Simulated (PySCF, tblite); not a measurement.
# CS₂: fragmentation of the cation, part 2 of 2

tblite 0.8.0 and PySCF 2.14.0. Atoms count from 0.

## 17. Single point (CS2): M06-2X/aug-cc-pVDZ

Geometry: PBE0-D3(BJ)/def2-SVP, that of another charge or spin state.

What the job is given:

```
{"job": {"kind": "sp", "xc": "M06-2X", "basis": "aug-cc-pVDZ", "grid": 3}, "charge": 0, "multiplicity": 1}
S     -0.280700     1.628349     0.004714
C      0.015364     0.100153    -0.016613
S      0.311434    -1.428046    -0.037811
```

Log:

```text
coarse grid: 17816 points
cycle   1  E = -834.4120965308  dE =  4.883e-01  |g| = 3.264e-01  |ddm| = 3.578e+00
cycle   2  E = -834.3563356654  dE =  5.576e-02  |g| = 5.877e-01  |ddm| = 1.274e+00
cycle   3  E = -834.4435953797  dE = -8.726e-02  |g| = 1.671e-02  |ddm| = 8.337e-01
cycle   4  E = -834.4436868381  dE = -9.146e-05  |g| = 2.380e-03  |ddm| = 7.012e-02
cycle   5  E = -834.4436889070  dE = -2.069e-06  |g| = 4.023e-04  |ddm| = 1.094e-02
final grid: 51880 points
cycle   6  E = -834.4437216409  dE = -4.993e-06  |g| = 1.588e-03  |ddm| = 4.308e-02
cycle   7  E = -834.4437215232  dE =  1.176e-07  |g| = 1.943e-03  |ddm| = 7.160e-03
cycle   8  E = -834.4437224142  dE = -8.909e-07  |g| = 3.910e-04  |ddm| = 3.393e-03
cycle   9  E = -834.4437224612  dE = -4.705e-08  |g| = 9.505e-05  |ddm| = 9.314e-04
cycle  10  E = -834.4437224640  dE = -2.798e-09  |g| = 7.600e-06  |ddm| = 2.768e-04
converged SCF energy = -834.4437224640
```

Run time: 2.2 s. Hardware: 1 thread of Arm Neoverse V1, shared host; peak memory 0.39 GiB.

## 18. Single point (CS₂+ (doublet), S=C=[S+]): M06-2X/aug-cc-pVDZ

Geometry: PBE0-D3(BJ)/def2-SVP.

What the job is given:

```
{"job": {"kind": "sp", "xc": "M06-2X", "basis": "aug-cc-pVDZ", "grid": 3}, "charge": 1, "multiplicity": 2}
S     -0.280700     1.628349     0.004714
C      0.015364     0.100153    -0.016613
S      0.311434    -1.428046    -0.037811
```

Log:

```text
final grid: 51880 points
cycle   1  E = -834.0645611380  dE = -2.150e-02  |g| = 6.924e-02  |ddm| = 8.245e-01
cycle   2  E = -834.0666173164  dE = -2.056e-03  |g| = 5.036e-02  |ddm| = 4.085e-01
cycle   3  E = -834.0678209752  dE = -1.204e-03  |g| = 2.862e-02  |ddm| = 1.289e-01
cycle   4  E = -834.0683085412  dE = -4.876e-04  |g| = 5.367e-03  |ddm| = 5.030e-02
cycle   5  E = -834.0684267170  dE = -1.182e-04  |g| = 1.070e-03  |ddm| = 4.217e-02
cycle   6  E = -834.0684303856  dE = -3.669e-06  |g| = 3.201e-04  |ddm| = 7.110e-03
cycle   7  E = -834.0684307004  dE = -3.148e-07  |g| = 8.381e-05  |ddm| = 1.970e-03
cycle   8  E = -834.0684307245  dE = -2.408e-08  |g| = 1.164e-05  |ddm| = 6.302e-04
cycle   9  E = -834.0684307249  dE = -4.502e-10  |g| = 4.405e-06  |ddm| = 7.968e-05
converged SCF energy = -834.0684307249
```

Run time: 4.8 s. Hardware: 1 thread of Arm Neoverse V1, shared host; peak memory 0.39 GiB.

## 19. Fragmentation of the cation: M06-2X/aug-cc-pVDZ

This step combines the energies above: geometries from PBE0-D3(BJ)/def2-SVP, zero-point and thermal terms from PBE0-D3(BJ)/def2-SVP.

What the job is given:

```
{"job": {"kind": "ms", "cap": 8, "geom": {"xc": "PBE0", "basis": "def2-SVP", "d3": "d3bj", "grid": 1}, "hess": 1, "level": {"xc": "M06-2X", "basis": "aug-cc-pVDZ", "grid": 3}}, "charge": 0, "multiplicity": 1}
S     -1.546251     0.179410    -0.012090
C      0.007711     0.101821    -0.008177
S      1.561674     0.024300    -0.004327
```

Log:

```text
fragmentation thresholds of the radical cation, M06-2X/aug-cc-pVDZ // PBE0-D3(BJ)/def2-SVP
```

Run time: 14 s. Hardware: 1 thread of Arm Neoverse V1, shared host; peak memory 0.39 GiB.

From this job:

```tsv
quantity	value
vertical ionisation	10.21 eV
adiabatic ionisation	10.18 eV
```

No fragmentation channel was computed in this job.

## 20. Single point (CS₂): PBE-D3(BJ)/6-311+G**

Geometry: PBE0-D3(BJ)/def2-SVP.

What the job is given:

```
{"job": {"kind": "sp", "xc": "PBE", "basis": "6-311+G**", "d3": "d3bj", "grid": 2}, "charge": 0, "multiplicity": 1}
S     -1.546251     0.179410    -0.012090
C      0.007711     0.101821    -0.008177
S      1.561674     0.024300    -0.004327
```

Log:

```text
coarse grid: 4336 points
cycle   1  E = -834.1349336092  dE =  3.614e-01  |g| = 2.405e-01  |ddm| = 2.266e+00
cycle   2  E = -834.1351968135  dE = -2.632e-04  |g| = 1.329e-01  |ddm| = 3.531e-01
cycle   3  E = -834.1319658189  dE =  3.231e-03  |g| = 1.762e-01  |ddm| = 3.144e-01
cycle   4  E = -834.1399951380  dE = -8.029e-03  |g| = 3.558e-02  |ddm| = 1.428e-01
cycle   5  E = -834.1402627333  dE = -2.676e-04  |g| = 1.776e-03  |ddm| = 3.649e-02
cycle   6  E = -834.1402628605  dE = -1.272e-07  |g| = 2.063e-04  |ddm| = 1.902e-03
final grid: 34704 points
cycle   7  E = -834.1432698984  dE =  2.161e-05  |g| = 1.539e-02  |ddm| = 6.703e-02
cycle   8  E = -834.1429098729  dE =  3.600e-04  |g| = 4.042e-02  |ddm| = 3.649e-02
cycle   9  E = -834.1433118580  dE = -4.020e-04  |g| = 4.803e-03  |ddm| = 3.078e-02
cycle  10  E = -834.1433178902  dE = -6.032e-06  |g| = 4.167e-04  |ddm| = 5.154e-03
cycle  11  E = -834.1433178774  dE =  1.279e-08  |g| = 4.474e-04  |ddm| = 9.335e-04
cycle  12  E = -834.1433179512  dE = -7.375e-08  |g| = 1.214e-05  |ddm| = 5.182e-04
cycle  13  E = -834.1433179512  dE = -4.411e-11  |g| = 1.720e-06  |ddm| = 1.865e-05
converged SCF energy = -834.1433179512
```

Run time: 2 s. Hardware: 1 thread of Arm Neoverse V1, shared host; peak memory 0.39 GiB.

## 21. Single point (CS2+ (doublet)): PBE-D3(BJ)/6-311+G**

Geometry: PBE0-D3(BJ)/def2-SVP, that of another charge or spin state.

What the job is given:

```
{"job": {"kind": "sp", "xc": "PBE", "basis": "6-311+G**", "d3": "d3bj", "grid": 2}, "charge": 1, "multiplicity": 2}
S     -1.546251     0.179410    -0.012090
C      0.007711     0.101821    -0.008177
S      1.561674     0.024300    -0.004327
```

Log:

```text
final grid: 34704 points
cycle   1  E = -833.7639830759  dE = -1.534e-02  |g| = 1.453e-01  |ddm| = 4.834e-01
cycle   2  E = -833.7676302355  dE = -3.647e-03  |g| = 1.225e-01  |ddm| = 3.896e-01
cycle   3  E = -833.7712427365  dE = -3.613e-03  |g| = 4.679e-02  |ddm| = 1.534e-01
cycle   4  E = -833.7723989846  dE = -1.156e-03  |g| = 6.907e-03  |ddm| = 3.800e-02
cycle   5  E = -833.7724287087  dE = -2.972e-05  |g| = 9.073e-04  |ddm| = 9.192e-03
cycle   6  E = -833.7724304521  dE = -1.743e-06  |g| = 4.079e-04  |ddm| = 3.180e-03
cycle   7  E = -833.7724302679  dE =  1.843e-07  |g| = 6.656e-04  |ddm| = 1.197e-03
cycle   8  E = -833.7724305979  dE = -3.300e-07  |g| = 6.809e-05  |ddm| = 7.301e-04
cycle   9  E = -833.7724306021  dE = -4.216e-09  |g| = 9.546e-06  |ddm| = 1.160e-04
converged SCF energy = -833.7724306021
```

It took 2.2 s on 1 thread of Arm Neoverse V1, shared host; peak memory 0.39 GiB.

## 22. Single point (CS2): PBE-D3(BJ)/6-311+G**

Geometry: PBE0-D3(BJ)/def2-SVP, that of another charge or spin state.

What the job is given:

```
{"job": {"kind": "sp", "xc": "PBE", "basis": "6-311+G**", "d3": "d3bj", "grid": 2}, "charge": 0, "multiplicity": 1}
S     -0.280700     1.628349     0.004714
C      0.015364     0.100153    -0.016613
S      0.311434    -1.428046    -0.037811
```

Log:

```text
coarse grid: 4336 points
cycle   1  E = -834.1346398376  dE =  3.592e-01  |g| = 2.402e-01  |ddm| = 2.266e+00
cycle   2  E = -834.1351185705  dE = -4.787e-04  |g| = 1.294e-01  |ddm| = 3.505e-01
cycle   3  E = -834.1321571861  dE =  2.961e-03  |g| = 1.703e-01  |ddm| = 3.089e-01
cycle   4  E = -834.1396423976  dE = -7.485e-03  |g| = 3.645e-02  |ddm| = 1.403e-01
cycle   5  E = -834.1399255731  dE = -2.832e-04  |g| = 1.776e-03  |ddm| = 3.624e-02
cycle   6  E = -834.1399257004  dE = -1.273e-07  |g| = 2.052e-04  |ddm| = 1.889e-03
final grid: 34704 points
cycle   7  E = -834.1433098996  dE =  2.242e-05  |g| = 1.551e-02  |ddm| = 6.778e-02
cycle   8  E = -834.1429400994  dE =  3.698e-04  |g| = 4.092e-02  |ddm| = 3.696e-02
cycle   9  E = -834.1433528253  dE = -4.127e-04  |g| = 4.768e-03  |ddm| = 3.110e-02
cycle  10  E = -834.1433587664  dE = -5.941e-06  |g| = 3.816e-04  |ddm| = 5.100e-03
cycle  11  E = -834.1433587408  dE =  2.567e-08  |g| = 4.544e-04  |ddm| = 8.999e-04
cycle  12  E = -834.1433588170  dE = -7.621e-08  |g| = 1.225e-05  |ddm| = 5.257e-04
cycle  13  E = -834.1433588170  dE = -4.206e-11  |g| = 1.731e-06  |ddm| = 1.858e-05
converged SCF energy = -834.1433588170
```

Run time: 2 s. Hardware: 1 thread of Arm Neoverse V1, shared host; peak memory 0.39 GiB.

## 23. Single point (CS2+ (doublet), S=C=[S+]): PBE-D3(BJ)/6-311+G**

Geometry: PBE0-D3(BJ)/def2-SVP.

What the job is given:

```
{"job": {"kind": "sp", "xc": "PBE", "basis": "6-311+G**", "d3": "d3bj", "grid": 2}, "charge": 1, "multiplicity": 2}
S     -0.280700     1.628349     0.004714
C      0.015364     0.100153    -0.016613
S      0.311434    -1.428046    -0.037811
```

Log:

```text
final grid: 34704 points
cycle   1  E = -833.7640147162  dE = -1.533e-02  |g| = 1.454e-01  |ddm| = 4.831e-01
cycle   2  E = -833.7676072610  dE = -3.593e-03  |g| = 1.232e-01  |ddm| = 3.893e-01
cycle   3  E = -833.7711966639  dE = -3.589e-03  |g| = 4.843e-02  |ddm| = 1.536e-01
cycle   4  E = -833.7724388831  dE = -1.242e-03  |g| = 6.795e-03  |ddm| = 3.914e-02
cycle   5  E = -833.7724678697  dE = -2.899e-05  |g| = 9.093e-04  |ddm| = 9.161e-03
cycle   6  E = -833.7724696359  dE = -1.766e-06  |g| = 3.959e-04  |ddm| = 3.189e-03
cycle   7  E = -833.7724694828  dE =  1.531e-07  |g| = 6.269e-04  |ddm| = 1.164e-03
cycle   8  E = -833.7724697748  dE = -2.920e-07  |g| = 7.288e-05  |ddm| = 6.953e-04
cycle   9  E = -833.7724697795  dE = -4.736e-09  |g| = 9.599e-06  |ddm| = 1.192e-04
converged SCF energy = -833.7724697795
```

Run time: 2.2 s. Hardware: 1 thread of Arm Neoverse V1, shared host; peak memory 0.39 GiB.

## 24. Fragmentation of the cation: PBE-D3(BJ)/6-311+G**

This step combines the energies above: geometries from PBE0-D3(BJ)/def2-SVP, zero-point and thermal terms from PBE0-D3(BJ)/def2-SVP.

What the job is given:

```
{"job": {"kind": "ms", "cap": 8, "geom": {"xc": "PBE0", "basis": "def2-SVP", "d3": "d3bj", "grid": 1}, "hess": 1, "level": {"xc": "PBE", "basis": "6-311+G**", "d3": "d3bj"}}, "charge": 0, "multiplicity": 1}
S     -1.546251     0.179410    -0.012090
C      0.007711     0.101821    -0.008177
S      1.561674     0.024300    -0.004327
```

Log:

```text
fragmentation thresholds of the radical cation, PBE-D3(BJ)/6-311+G** // PBE0-D3(BJ)/def2-SVP
```

It took 8.6 s on 1 thread of Arm Neoverse V1, shared host; peak memory 0.39 GiB.

From this job:

```tsv
quantity	value
vertical ionisation	10.09 eV
adiabatic ionisation	10.06 eV
```

No fragmentation channel was computed in this job.

## 25. Single point (CS₂): wB97X-D3(BJ)/jun-cc-pV(T+d)Z

Geometry: PBE0-D3(BJ)/def2-SVP.

What the job is given:

```
{"job": {"kind": "sp", "xc": "wB97X", "basis": "jun-cc-pV(T+d)Z", "d3": "d3bj", "grid": 2, "scf": {"conv": 1e-10, "max_cycle": 100}}, "charge": 0, "multiplicity": 1}
S     -1.546251     0.179410    -0.012090
C      0.007711     0.101821    -0.008177
S      1.561674     0.024300    -0.004327
```

Log:

```text
final grid: 34704 points
cycle   1  E = -834.5054014481  dE =  4.298e-01  |g| = 4.451e-01  |ddm| = 1.617e+00
cycle   2  E = -834.4663154762  dE =  3.909e-02  |g| = 6.566e-01  |ddm| = 5.505e-01
cycle   3  E = -834.5622351368  dE = -9.592e-02  |g| = 3.396e-02  |ddm| = 3.071e-01
cycle   4  E = -834.5625702865  dE = -3.351e-04  |g| = 5.584e-03  |ddm| = 3.971e-02
cycle   5  E = -834.5625806914  dE = -1.040e-05  |g| = 1.178e-03  |ddm| = 7.937e-03
cycle   6  E = -834.5625812381  dE = -5.467e-07  |g| = 2.350e-04  |ddm| = 2.598e-03
cycle   7  E = -834.5625812591  dE = -2.101e-08  |g| = 4.833e-05  |ddm| = 7.132e-04
cycle   8  E = -834.5625812601  dE = -9.525e-10  |g| = 5.963e-06  |ddm| = 1.043e-04
cycle   9  E = -834.5625812601  dE = -1.683e-11  |g| = 9.624e-07  |ddm| = 1.098e-05
converged SCF energy = -834.5625812601
```

Wall time 2.3 s (1 thread of Arm Neoverse V1, shared host); peak memory 0.45 GiB.

## 26. Single point (CS₂+ (doublet)): wB97X-D3(BJ)/jun-cc-pV(T+d)Z

Geometry: PBE0-D3(BJ)/def2-SVP, that of another charge or spin state.

What the job is given:

```
{"job": {"kind": "sp", "xc": "wB97X", "basis": "jun-cc-pV(T+d)Z", "d3": "d3bj", "grid": 2, "scf": {"conv": 1e-10, "max_cycle": 100}}, "charge": 1, "multiplicity": 2}
S     -1.546251     0.179410    -0.012090
C      0.007711     0.101821    -0.008177
S      1.561674     0.024300    -0.004327
```

Log:

```text
final grid: 34704 points
cycle   1  E = -834.0910067345  dE =  8.442e-01  |g| = 3.737e-01  |ddm| = 1.185e+00
cycle   2  E = -834.0855341877  dE =  5.473e-03  |g| = 4.801e-01  |ddm| = 4.596e-01
cycle   3  E = -834.1882146126  dE = -1.027e-01  |g| = 4.828e-02  |ddm| = 2.437e-01
cycle   4  E = -834.1898908557  dE = -1.676e-03  |g| = 2.022e-02  |ddm| = 6.293e-02
cycle   5  E = -834.1905750639  dE = -6.842e-04  |g| = 8.850e-03  |ddm| = 3.185e-02
cycle   6  E = -834.1908650295  dE = -2.900e-04  |g| = 3.305e-03  |ddm| = 2.127e-02
cycle   7  E = -834.1909114767  dE = -4.645e-05  |g| = 6.658e-04  |ddm| = 1.101e-02
cycle   8  E = -834.1909129902  dE = -1.514e-06  |g| = 2.437e-04  |ddm| = 1.837e-03
cycle   9  E = -834.1909132246  dE = -2.344e-07  |g| = 6.758e-05  |ddm| = 7.475e-04
cycle  10  E = -834.1909132422  dE = -1.755e-08  |g| = 1.960e-05  |ddm| = 2.142e-04
cycle  11  E = -834.1909132431  dE = -9.820e-10  |g| = 1.124e-05  |ddm| = 4.611e-05
cycle  12  E = -834.1909132433  dE = -1.138e-10  |g| = 3.028e-06  |ddm| = 1.296e-05
cycle  13  E = -834.1909132433  dE = -1.000e-11  |g| = 1.013e-06  |ddm| = 6.963e-06
converged SCF energy = -834.1909132433
```

Run time: 6.2 s. Hardware: 1 thread of Arm Neoverse V1, shared host; peak memory 0.49 GiB.

## 27. Single point (CS₂): wB97X-D3(BJ)/jun-cc-pV(T+d)Z

Geometry: PBE0-D3(BJ)/def2-SVP, that of another charge or spin state.

What the job is given:

```
{"job": {"kind": "sp", "xc": "wB97X", "basis": "jun-cc-pV(T+d)Z", "d3": "d3bj", "grid": 2, "scf": {"conv": 1e-10, "max_cycle": 100}}, "charge": 0, "multiplicity": 1}
S     -0.280700     1.628349     0.004714
C      0.015364     0.100153    -0.016613
S      0.311434    -1.428046    -0.037811
```

Log:

```text
final grid: 34704 points
cycle   1  E = -834.5050554640  dE =  4.272e-01  |g| = 4.462e-01  |ddm| = 1.617e+00
cycle   2  E = -834.4655176446  dE =  3.954e-02  |g| = 6.591e-01  |ddm| = 5.524e-01
cycle   3  E = -834.5621973648  dE = -9.668e-02  |g| = 3.408e-02  |ddm| = 3.083e-01
cycle   4  E = -834.5625347021  dE = -3.373e-04  |g| = 5.611e-03  |ddm| = 3.980e-02
cycle   5  E = -834.5625451839  dE = -1.048e-05  |g| = 1.183e-03  |ddm| = 7.960e-03
cycle   6  E = -834.5625457370  dE = -5.531e-07  |g| = 2.357e-04  |ddm| = 2.609e-03
cycle   7  E = -834.5625457582  dE = -2.120e-08  |g| = 4.850e-05  |ddm| = 7.161e-04
cycle   8  E = -834.5625457591  dE = -9.597e-10  |g| = 6.026e-06  |ddm| = 1.047e-04
cycle   9  E = -834.5625457591  dE = -2.456e-11  |g| = 9.244e-07  |ddm| = 1.104e-05
converged SCF energy = -834.5625457591
```

It took 2.5 s on 1 thread of Arm Neoverse V1, shared host; peak memory 0.46 GiB.

## 28. Single point (CS₂+ (doublet), S=C=[S+]): wB97X-D3(BJ)/jun-cc-pV(T+d)Z

Geometry: PBE0-D3(BJ)/def2-SVP.

What the job is given:

```
{"job": {"kind": "sp", "xc": "wB97X", "basis": "jun-cc-pV(T+d)Z", "d3": "d3bj", "grid": 2, "scf": {"conv": 1e-10, "max_cycle": 100}}, "charge": 1, "multiplicity": 2}
S     -0.280700     1.628349     0.004714
C      0.015364     0.100153    -0.016613
S      0.311434    -1.428046    -0.037811
```

Log:

```text
final grid: 34704 points
cycle   1  E = -834.0906355546  dE =  8.416e-01  |g| = 3.743e-01  |ddm| = 1.185e+00
cycle   2  E = -834.0847807916  dE =  5.855e-03  |g| = 4.817e-01  |ddm| = 4.607e-01
cycle   3  E = -834.1881642167  dE = -1.034e-01  |g| = 4.835e-02  |ddm| = 2.444e-01
cycle   4  E = -834.1898460513  dE = -1.682e-03  |g| = 2.026e-02  |ddm| = 6.299e-02
cycle   5  E = -834.1905335042  dE = -6.875e-04  |g| = 8.873e-03  |ddm| = 3.190e-02
cycle   6  E = -834.1908254654  dE = -2.920e-04  |g| = 3.318e-03  |ddm| = 2.135e-02
cycle   7  E = -834.1908723658  dE = -4.690e-05  |g| = 6.689e-04  |ddm| = 1.107e-02
cycle   8  E = -834.1908738961  dE = -1.530e-06  |g| = 2.451e-04  |ddm| = 1.847e-03
cycle   9  E = -834.1908741338  dE = -2.377e-07  |g| = 6.805e-05  |ddm| = 7.528e-04
cycle  10  E = -834.1908741516  dE = -1.783e-08  |g| = 1.962e-05  |ddm| = 2.160e-04
cycle  11  E = -834.1908741526  dE = -1.015e-09  |g| = 1.074e-05  |ddm| = 4.677e-05
cycle  12  E = -834.1908741527  dE = -1.093e-10  |g| = 3.131e-06  |ddm| = 1.257e-05
cycle  13  E = -834.1908741528  dE = -8.413e-12  |g| = 1.041e-06  |ddm| = 6.797e-06
converged SCF energy = -834.1908741528
```

Run time: 6.4 s. Hardware: 1 thread of Arm Neoverse V1, shared host; peak memory 0.51 GiB.

## 29. Fragmentation of the cation: wB97X-D3(BJ)/jun-cc-pV(T+d)Z

This step combines the energies above: geometries from PBE0-D3(BJ)/def2-SVP, zero-point and thermal terms from PBE0-D3(BJ)/def2-SVP.

What the job is given:

```
{"job": {"kind": "ms", "cap": 8, "geom": {"xc": "PBE0", "basis": "def2-SVP", "d3": "d3bj", "grid": 1}, "hess": 1, "level": {"xc": "wB97X", "basis": "jun-cc-pV(T+d)Z", "d3": "d3bj", "scf": {"conv": 1e-10, "max_cycle": 100}}}, "charge": 0, "multiplicity": 1}
S     -1.546251     0.179410    -0.012090
C      0.007711     0.101821    -0.008177
S      1.561674     0.024300    -0.004327
```

Log:

```text
fragmentation thresholds of the radical cation, wB97X-D3(BJ)/jun-cc-pV(T+d)Z // PBE0-D3(BJ)/def2-SVP
```

Run time: 18 s. Hardware: 1 thread of Arm Neoverse V1, shared host; peak memory 0.51 GiB.

From this job:

```tsv
quantity	value
vertical ionisation	10.11 eV
adiabatic ionisation	10.08 eV
```

No fragmentation channel was computed in this job.

## 30. Results

What follows sums up all 2 parts.

| quantity | value |
| --- | --- |
| strongest single infrared mode (GFN2-xTB) | 1649 cm⁻¹, 404 km/mol |
| zero-point energy (GFN2-xTB) | 4.2 kcal/mol |
| point group | Dinfh |
| rotational constants (main isotopes) | 3.26, 3.26 GHz |
| vertical ionisation (step 14, wB97X-D3(BJ)/def2-TZVP) | 10.10 eV |
| adiabatic ionisation (step 14, wB97X-D3(BJ)/def2-TZVP) | 10.08 eV |
| vertical ionisation (step 19, M06-2X/aug-cc-pVDZ) | 10.21 eV |
| adiabatic ionisation (step 19, M06-2X/aug-cc-pVDZ) | 10.18 eV |
| vertical ionisation (step 24, PBE-D3(BJ)/6-311+G**) | 10.09 eV |
| adiabatic ionisation (step 24, PBE-D3(BJ)/6-311+G**) | 10.06 eV |
| vertical ionisation (step 29, wB97X-D3(BJ)/jun-cc-pV(T+d)Z) | 10.11 eV |
| adiabatic ionisation (step 29, wB97X-D3(BJ)/jun-cc-pV(T+d)Z) | 10.08 eV |

**Reading.** No mode is imaginary among the 4: a minimum at this level. The strongest single mode, at 1649 cm⁻¹, moves mainly C1. Unscaled tight-binding wavenumbers are off by several per cent, some by more. Its intensities can rank the bands wrongly. With PBE0/def2-SVP, its start was all but relaxed already: 2 steps gained 2.0 meV.

A measured vertical value is 10.1 eV (a printed reference work, monograph). The calculated vertical value at wB97X-D3(BJ)/def2-TZVP of 10.10 eV is off by +0.00 eV.
